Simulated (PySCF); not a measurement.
# One shape, several levels: SiH4 (silane)

We compute a comparison of 6 runs (PBE/STO-3G, PBE0/STO-3G, MP2/STO-3G, CCSDT(Q)/STO-3G, CCSDT/STO-3G, FCI/STO-3G) of SiH4 (silane). The job is set up through a Python script.

The results are computed with PySCF 2.14.0.

9 further runs of the same task are left out: 9 set aside as unsound or not needed.

**Experimental background.**

All values here are for the gas-phase molecule and come from reference works, so they suit general comparison rather than fine tests. The Si–H bond length is given as 1.480 ± 0.005 Å [3], with 1.479 Å [1] and 1.481 Å [2] beside it.

The vibrational fundamentals include the symmetric stretch ν₁ (a₁) at 2187.0 cm⁻¹, the antisymmetric stretch ν₃ (t₂) at 2190.6 cm⁻¹ and the bend ν₄ (t₂) at 914.2 cm⁻¹ [7]. Anharmonicity puts the observed stretches roughly 80 cm⁻¹ below harmonic frequencies, far more than the gap between the two.

The standard enthalpy of formation of the gas is 34.3 kJ/mol [4]; another compilation gives 8.2 kcal/mol at 298.15 K [6], which is the same value within rounding. Relative to a static reaction energy from solid silicon and H₂, zero-point motion raises the enthalpy by about 20 kJ/mol, and thermal terms at room temperature lower it by about 10 kJ/mol.

The first ionisation energy is 11.00 ± 0.02 eV [10]. This corresponds to the adiabatic threshold; vertical ionisation lies more than 1 eV higher, because the cation distorts strongly from the tetrahedral shape.

For the Si 2p core level, Rydberg series limits in soft X-ray absorption lie at 107.2 eV (2p₃/₂) and 107.8 eV (2p₁/₂) [9]. The difference of 0.6 eV is the spin-orbit splitting. Photoelectron spectroscopy gives a Si 2p binding energy of 107.1 eV [12], slightly below both limits.

Gas-kinetic measurements give Arrhenius activation energies for hydrogen abstraction. For attack by CF₃ they are 4.9 kcal/mol with SiH₄ and 6.0 kcal/mol with SiD₄; for CH₃ they are 6.9 and 8.2 kcal/mol [8]. Deuteration thus raises the activation energy by 1.1 and 1.3 kcal/mol, in the direction expected from the lower zero-point energy of the Si–D bond. These are fitted rate parameters, not classical barrier heights.

The remaining values are less secure. The bend ν₂ (e) is listed at 974.6 cm⁻¹ [7], a little above the usual value of about 970 cm⁻¹. Stretching frequencies of 2180 cm⁻¹ (symmetric) and 2183 cm⁻¹ (antisymmetric) [1] are old and several cm⁻¹ too low. A formation enthalpy of 30.54 kJ/mol [5] is likewise an older figure, below the now usual 34 kJ/mol. The average dipole polarizability of 5.44 × 10⁻²⁴ cm³ [11] is unusually high, the usual value being about 4.8 × 10⁻²⁴ cm³.

Sources

[1] a printed reference work, on XH stretching frequencies of simple hydrides
[2] a printed reference work, on equilibrium geometries of small hydride molecules
[3] a printed reference work, on bond lengths and angles of inorganic molecules
[4] a printed reference work, on standard thermodynamic data of inorganic substances
[5] a printed reference work, on standard thermochemical data of inorganic and organic substances
[6] a printed reference work, on standard thermochemical properties of inorganic compounds
[7] a printed reference work, on vibrational frequencies of small polyatomic molecules
[8] a printed reference work, on gas-phase hydrogen abstraction by radicals from silanes
[9] a printed reference work, on synchrotron absorption and photoionization spectroscopy of molecules
[10] a printed reference work, on ionisation energies of gas-phase atoms and small molecules
[11] a printed reference work, on average electric dipole polarizabilities of molecules
[12] a printed reference work, on core-level binding energies from photoelectron spectroscopy

This is context; the session makes no direct comparison.

## 1. The system as given

SiH4: 5 atoms, total charge 0, spin state singlet. SMILES: `[SiH4]`. The Si1–H5 distance was set to 2.227 Å, away from the relaxed value. At this shape a bond of the SMILES string is far longer than usual.

Bond lengths: Si1–H2 1.485 Å, Si1–H3 1.485 Å, Si1–H4 1.485 Å. Angles: H2–Si1–H3 109.5°, H2–Si1–H4 109.5°, H3–Si1–H4 109.5°. A long bond or contact: Si1–H5 2.227 Å.

## 2. The energy at PBE/STO-3G (run 1)

job.py

```python
from pyscf import gto, dft

molecule = gto.Mole()
molecule.atom = '''
Si  -0.234265  -0.691943   0.131958
H    0.733335  -1.380343   1.022958
H   -1.565265  -0.647043   0.788058
H   -0.339365  -1.432243  -1.150542
H    0.468500   1.383800  -0.264200
'''
molecule.max_memory = 1860
molecule.charge = 0
molecule.spin = 0
molecule.verbose = 4
molecule.basis = 'sto-3g'
molecule.build()

ks = dft.RKS(molecule, xc='pbe')
ks.conv_tol = 1e-10
ks.grids.level = 5
ks.kernel()
if not ks.converged:
    ks = ks.newton().run(ks.mo_coeff, ks.mo_occ)

etot = ks.e_tot
print('Final energy', etot)
```

Launch:

```
$ OMP_NUM_THREADS=1 python job.py
```

Output:

```text
PySCF version 2.14.0

[... 72 lines left out ...]
converged SCF energy = -288.228614352247
Final energy -288.2286143522466
```

It took 1.8 s on 1 thread of Arm Neoverse V1, shared host; peak memory 0.17 GiB.

## 3. The energy at PBE0/STO-3G (run 2)

geometry.xyz

```xyz
5

Si    -0.234265    -0.691943     0.131958
H      0.733335    -1.380343     1.022958
H     -1.565265    -0.647043     0.788058
H     -0.339365    -1.432243    -1.150542
H      0.468500     1.383800    -0.264200
```

input.py

```python
from pyscf import gto, dft

mol = gto.Mole()
mol.atom = 'geometry.xyz'
mol.verbose = 3
mol.basis = 'sto-3g'
mol.max_memory = 1860
mol.build()

mf = dft.RKS(mol, xc='pbe0')
mf.grids.level = 5
mf.conv_tol = 1e-10
mf.kernel()
if not mf.converged:
    mf = mf.newton().run(mf.mo_coeff, mf.mo_occ)

energy = mf.e_tot
print('Final energy', energy)
```

Launch:

```
$ OMP_NUM_THREADS=1 python input.py
```

Output:

```text
converged SCF energy = -288.265856596373
Final energy -288.26585659637306
```

Run time: 1.7 s. Hardware: 1 thread of Arm Neoverse V1, shared host; peak memory 0.17 GiB.

Runs 3 to 5 aren't shown in full; the table further down has their settings and results.

## 4. The energy at FCI/STO-3G (run 6)

input.xyz

```xyz
5

Si    -0.234265    -0.691943     0.131958
H      0.733335    -1.380343     1.022958
H     -1.565265    -0.647043     0.788058
H     -0.339365    -1.432243    -1.150542
H      0.468500     1.383800    -0.264200
```

input.py

```python
from pyscf import gto, mcscf
from pyscf import fci

mol = gto.M(
    atom='input.xyz',
    charge=0,
    verbose=4,
    max_memory=1860,
    basis='sto-3g',
)

hf = mol.RHF()
hf.conv_tol = 1e-10
hf.kernel()
if not hf.converged:
    hf = hf.newton().run(hf.mo_coeff, hf.mo_occ)

cas = mcscf.CASCI(hf, hf.mo_coeff.shape[-1] - 5, (mol.nelec[0] - 5, mol.nelec[1] - 5))  # full CI above the frozen core
cas.fcisolver = fci.direct_spin0.FCI(mol)  # even spin states alone
cas.kernel()
print('<S^2> = %.4f' % cas.fcisolver.spin_square(cas.ci, cas.ncas, cas.nelecas)[0])
energy = cas.e_tot
print('E(%s) = %.9f' % ('FCI', energy))
```

Launch:

```
$ OMP_NUM_THREADS=1 python input.py
```

Output:

```text
PySCF version 2.14.0

[... 53 lines left out ...]
converged SCF energy = -287.755575004707
[... 1 line left out ...]
******** <class 'pyscf.mcscf.casci.CASCI'> ********
CAS (4e+4e, 8o), ncore = 5, nvir = 0
natorb = False
canonicalization = True
sorting_mo_energy = False
******** <class 'pyscf.fci.direct_spin0.FCISolver'> ********
max. cycles = 100
conv_tol = 1e-10
davidson only = False
linear dependence = 1e-14
level shift = 0.001
max iter space = 12
nroots = 1
pspace_size = 400
spin = None
Density matrix diagonal elements [1.97901661 1.96761783 1.96761318 1.80806015 0.19524399 0.03203979
 0.02520776 0.02520069]
CASCI converged
CASCI E = -287.869182619351  E(CI) = -12.2745199477914  S^2 = 0.0000000
<S^2> = 0.0000
E(FCI) = -287.869182619
```

Run time: 0.78 s. Hardware: 1 thread of Arm Neoverse V1, shared host; peak memory 0.12 GiB.

## 5. All runs side by side

```csv
run,level,integration grid,frozen core orbitals,energy (Eh),dipole moment (D) of the reference,HOMO energy (eV),LUMO energy (eV),wall time
1,PBE/STO-3G,5,–,-288.228614,0.61,-4.28,1.19,1.8 s
2,PBE0/STO-3G,5,–,-288.265857,0.61,-5.33,2.25,1.7 s
3,MP2/STO-3G,–,5,-287.824182,0.77,-7.60,6.32,0.72 s
4,CCSDT(Q)/STO-3G,–,5,-287.869172,0.77,-7.60,6.32,0.87 s
5,CCSDT/STO-3G,–,5,-287.869150,0.77,-7.60,6.32,0.68 s
6,FCI/STO-3G,–,5,-287.869183,0.77,-7.60,6.32,0.78 s
```

## 6. Results

| quantity | value |
| --- | --- |
| run 6: total energy | -287.86918 Eh |
| run 6: dipole moment (Hartree–Fock density) | 0.77 D |
| run 6: HOMO energy (Hartree–Fock orbitals) | -7.60 eV |
| run 6: LUMO energy (Hartree–Fock orbitals) | 6.32 eV |
| run 6: HOMO–LUMO gap (Hartree–Fock orbitals) | 13.93 eV |
| run 6: correlation energy (5 core orbitals frozen) | -113.6 mEh |

**Reading.** Against full CI in this basis: MP2 +45.0 mEh; CCSDT(Q) +0.0 mEh; CCSDT +0.0 mEh. Totals of different functionals can't be ranked against each other. In runs 1, 2, 3, 4, 5, 6 the basis is minimal, so the values are rough. All runs together took 6.5 s, the longest 1.8 s.
